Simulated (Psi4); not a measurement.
# KCl (SMILES [Cl][K]): M06-L/def2-TZVPPD

Aim: the vertical ionisation energy of KCl at M06-L/def2-TZVPPD, from 2 runs. 

The calculation is run with Psi4 1.11.

3 further runs of the same task are left out: 3 that didn't finish.

**Experimental background.**

The values below come from reference works and describe the KCl monomer, not the dimer that also occurs in the vapour, nor the solid.

Thermochemistry gives the enthalpy of formation from the elements as −214.7 ± 0.4 kJ/mol at 298 K and −212.9 ± 0.4 kJ/mol at 0 K [2]. An older compilation has −215.9 kJ/mol [1]. For the bond energy, compiled thermochemical data give 101.5 kcal/mol at 298 K, for dissociation into gaseous K and Cl atoms [4]. The same figure appears elsewhere [5], beside an experimental bond energy of 101.7 kcal/mol [6]. To turn the 298 K value into a static well depth, one subtracts roughly 0.6 kcal/mol of thermal enthalpy and adds roughly 0.4 kcal/mol of zero-point energy, and a calculation without spin-orbit coupling gives a depth greater by a further 0.8 kcal/mol or so, because it misses the lowering of the chlorine atom's ground level.

Measurements of molecular geometry give an equilibrium distance of 266.7 pm for K³⁵Cl [7], also quoted as 0.267 nm [8].

Vibrational measurements place the stretch of K³⁵Cl at 279.8 cm⁻¹, labelled a fundamental [7]. The number is probably the harmonic constant instead, and is best compared with a computed harmonic wavenumber.

Measurements of the electric dipole moment give 34.28 × 10⁻³⁰ C m for K³⁵Cl [7]; other entries are 10.27 D [9] and 10.3 D [10]. Converted to the same unit, the three agree to about 0.01 D once rounding is allowed for.

Nuclear quadrupole coupling at ³⁵Cl has a magnitude of only 0.04 MHz [11], an old value given to one figure. It is tiny beside the coupling of covalently bound chlorine, as expected for a nearly spherical chloride ion.

Ionisation and electron-attachment energetics give a first ionisation energy of 8.0 ± 0.4 eV, marked as less certain [2], and an electron affinity of 0.582 ± 0.01 eV [3]. The former is thus much the looser constraint on a calculation.

Sources

[1] a printed reference work, on thermodynamic formation data of inorganic substances
[2] a printed reference work, on gas-phase ionization energies and ion thermochemistry of chlorine compounds
[3] a printed reference work, on electron affinities of molecules and radicals
[4] a printed reference work, on bond dissociation energies of gaseous molecules
[5] a printed reference work, on lone pairs, electronegativity and diatomic bond energies
[6] a printed reference work, on polar covalence and bond energies of gaseous halides
[7] a printed reference work, on ionic bonding in gas-phase alkali halide molecules
[8] a printed reference work, on ionic bonding in diatomic molecules
[9] a printed reference work, on bond lengths and dipole moments of small molecules
[10] a printed reference work, on intermolecular forces, dipole moments and molecular polarizabilities
[11] a printed reference work, on nuclear quadrupole coupling in diatomic halides

The runs below aren't set against these values.

## 1. The system as given

KCl: 2 atoms, total charge 0, spin state singlet. As SMILES, `[Cl][K]`. The shape is that of a PBE0-D4/def2-TZVP optimisation.

Bond lengths: Cl1–K2 2.684 Å.

## 2. Energy and forces at M06-L/def2-TZVPPD

Contents of job.in:

```
memory 1600 mb

molecule geom {
  0 1
  Cl     1.142550    -0.405560     0.575750
  K     -1.142550     0.405560    -0.575750
  symmetry c1
}

set basis def2-TZVPPD
set puream true
set e_convergence 1e-09
set d_convergence 1e-08
set scf_type pk
set dft_radial_points 99
set dft_spherical_points 590

result, w = gradient('m06-l', return_wfn=True)
oeprop(w, 'DIPOLE', 'MAYER_INDICES', 'MULLIKEN_CHARGES', title='M06-L')
```

Command:

```bash
$ psi4 -n 1 job.in job.out
```

job.out, shortened:

```text
[...]
  Running in c1 symmetry.
[...]
  Nuclear repulsion =   63.675166553815146
[...]
  Multiplicity = 1
[...]
  Nalpha       = 18
  Nbeta        = 18
[...]
    Number of basis functions: 87
[...]
   @RKS iter   1: -1060.09485671881203   -2.68101e-01   5.48428e-03 ADIIS/DIIS
[...]
   @RKS iter  11: -1060.20439928657311   -8.86757e-12   4.63853e-09 DIIS
[...]
    Orbital Energies [Eh]
    ---------------------
    Doubly Occupied:
       1A   -129.406123     2A   -101.026764     3A    -13.149091
       4A    -10.435722     5A    -10.435722     6A    -10.435038
       7A     -9.257024     8A     -6.959124     9A     -6.959021
      10A     -6.959021    11A     -1.352741    12A     -0.721257
      13A     -0.721257    14A     -0.719739    15A     -0.625492
      16A     -0.186134    17A     -0.179302    18A     -0.179302
[...]
  @RKS Final Energy: -1060.20439928657311
   => Energetics <=
    Nuclear Repulsion Energy =             63.6751665538151457
    One-Electron Energy =               -1589.5753730664653176
    Two-Electron Energy =                 527.5408430503746331
    DFT Exchange-Correlation Energy =     -61.8450358242976463
    Empirical Dispersion Energy =           0.0000000000000000
    VV10 Nonlocal Energy =                  0.0000000000000000
    Total Energy =                      -1060.2043992865731070
[...]
  -Total Gradient:
     Atom            X                  Y                   Z
    ------   -----------------  -----------------  -----------------
       1        0.000000000508     0.000000000114    -0.002086829842
       2       -0.000000000517    -0.000000000116     0.001779618584
[...]
 Multipole Moments:
 ------------------------------------------------------------------------------------
     Multipole            Electronic (a.u.)      Nuclear  (a.u.)        Total (a.u.)
 ------------------------------------------------------------------------------------
 L = 1.  Multiply by 2.5417464519 to convert [e a0] to [Debye]
 Dipole X            :         -0.0000001           -0.0000000           -0.0000001
 Dipole Y            :         -0.0000000           -0.0000000           -0.0000000
 Dipole Z            :         -3.9505759           -0.1389513           -4.0895272
 Magnitude           :                                                    4.0895272
[...]
  Mulliken Charges: (a.u.)
   Center  Symbol    Alpha    Beta     Spin     Total
       1    CL     8.94783  8.94783  0.00000 -0.89566
       2     K     9.05217  9.05217  0.00000  0.89566
   Total alpha = 18.00000, Total beta = 18.00000, Total charge = -0.00000
  Mayer Bond Indices:
[...]
```

It took 11 s on 1 thread of Intel Xeon Platinum 8488C (Sapphire Rapids), shared host; peak memory 0.88 GiB.

## 3. The doublet cation at the same level

Contents of clk.in:

```
memory 1600 mb

molecule {
  1 2
  Cl
  K 1 2.684316
  symmetry c1
}

set globals {
  basis def2-TZVPPD
  reference uks
  puream true
  e_convergence 1e-09
  d_convergence 1e-08
  scf_type pk
  dft_radial_points 99
  dft_spherical_points 590
  maxiter 100
}

E, wfn = gradient("m06-l", return_wfn=True)
oeprop(wfn, "MULLIKEN_CHARGES", "DIPOLE", "WIBERG_LOWDIN_INDICES", title="M06-L")
print_variables()
```

Command:

```bash
$ psi4 clk.in clk.out -n 1
```

clk.out, shortened:

```text
[...]
  Running in c1 symmetry.
[...]
  Nuclear repulsion =   63.675155624900356
[...]
  Multiplicity = 2
[...]
  Nalpha       = 18
  Nbeta        = 17
[...]
    Number of basis functions: 87
[...]
   @UKS iter   1: -1059.86833676302263   -4.15843e-02   2.90819e-03 ADIIS/DIIS
[...]
   @UKS iter  22: -1059.88348996142327   -1.50067e-11   5.30819e-09 DIIS
[...]
   @S^2 Observed:                7.544634228E-01
[...]
  @UKS Final Energy: -1059.88348996142327
   => Energetics <=
    Nuclear Repulsion Energy =             63.6751556249003556
    One-Electron Energy =               -1579.5543800823918446
    Two-Electron Energy =                 517.5711704949815157
    DFT Exchange-Correlation Energy =     -61.5754359989132496
    Empirical Dispersion Energy =           0.0000000000000000
    VV10 Nonlocal Energy =                  0.0000000000000000
    Total Energy =                      -1059.8834899614232654
[...]
  -Total Gradient:
     Atom            X                  Y                   Z
    ------   -----------------  -----------------  -----------------
       1       -0.000000000286    -0.000000000213     0.029238688050
       2        0.000000000286     0.000000000215    -0.029471047929
[...]
 Multipole Moments:
 ------------------------------------------------------------------------------------
     Multipole            Electronic (a.u.)      Nuclear  (a.u.)        Total (a.u.)
 ------------------------------------------------------------------------------------
 L = 1.  Multiply by 2.5417464519 to convert [e a0] to [Debye]
 Dipole X            :          0.0000000            0.0000000            0.0000000
 Dipole Y            :          0.0000000            0.0000000            0.0000000
 Dipole Z            :          1.7799412            0.1389513            1.9188925
 Magnitude           :                                                    1.9188925
[...]
  Mulliken Charges: (a.u.)
   Center  Symbol    Alpha    Beta     Spin     Total
       1    CL     8.99090  8.00033  0.99057  0.00877
       2     K     9.00910  8.99967  0.00943  0.99123
   Total alpha = 18.00000, Total beta = 17.00000, Total charge =  1.00000
  Wiberg Bond Indices using Orthogonal Lowdin Orbitals:
  Total Bond Index:
  Irrep: 1 Size: 2 x 2
                 1                   2
[...]
```

Wall time 21 s (1 thread of Intel Xeon Platinum 8488C (Sapphire Rapids), shared host); peak memory 0.9 GiB.

## 4. Outcome

At M06-L/def2-TZVPPD:

```
                                          quantity           value
                         singlet KCl: total energy  -1060.20440 Eh
                        singlet KCl: dipole moment         10.39 D
                          singlet KCl: HOMO energy        -4.88 eV
                          singlet KCl: LUMO energy        -1.56 eV
                        singlet KCl: HOMO–LUMO gap         3.32 eV
             singlet KCl: largest force on an atom      0.107 eV/Å
                      doublet cation: total energy  -1059.88349 Eh
doublet cation: HOMO energy (highest over α and β)       -13.36 eV
 doublet cation: LUMO energy (lowest over α and β)       -12.51 eV
                              doublet cation: ⟨S²⟩           0.754
          doublet cation: largest force on an atom      1.515 eV/Å
vertical ionisation energy (to the doublet cation)        8.732 eV
```

What this shows: Removing an electron at fixed nuclei costs 8.73 eV (843 kJ/mol). −ε(HOMO) before ionisation, 4.88 eV, is 3.85 eV below this ionisation energy.
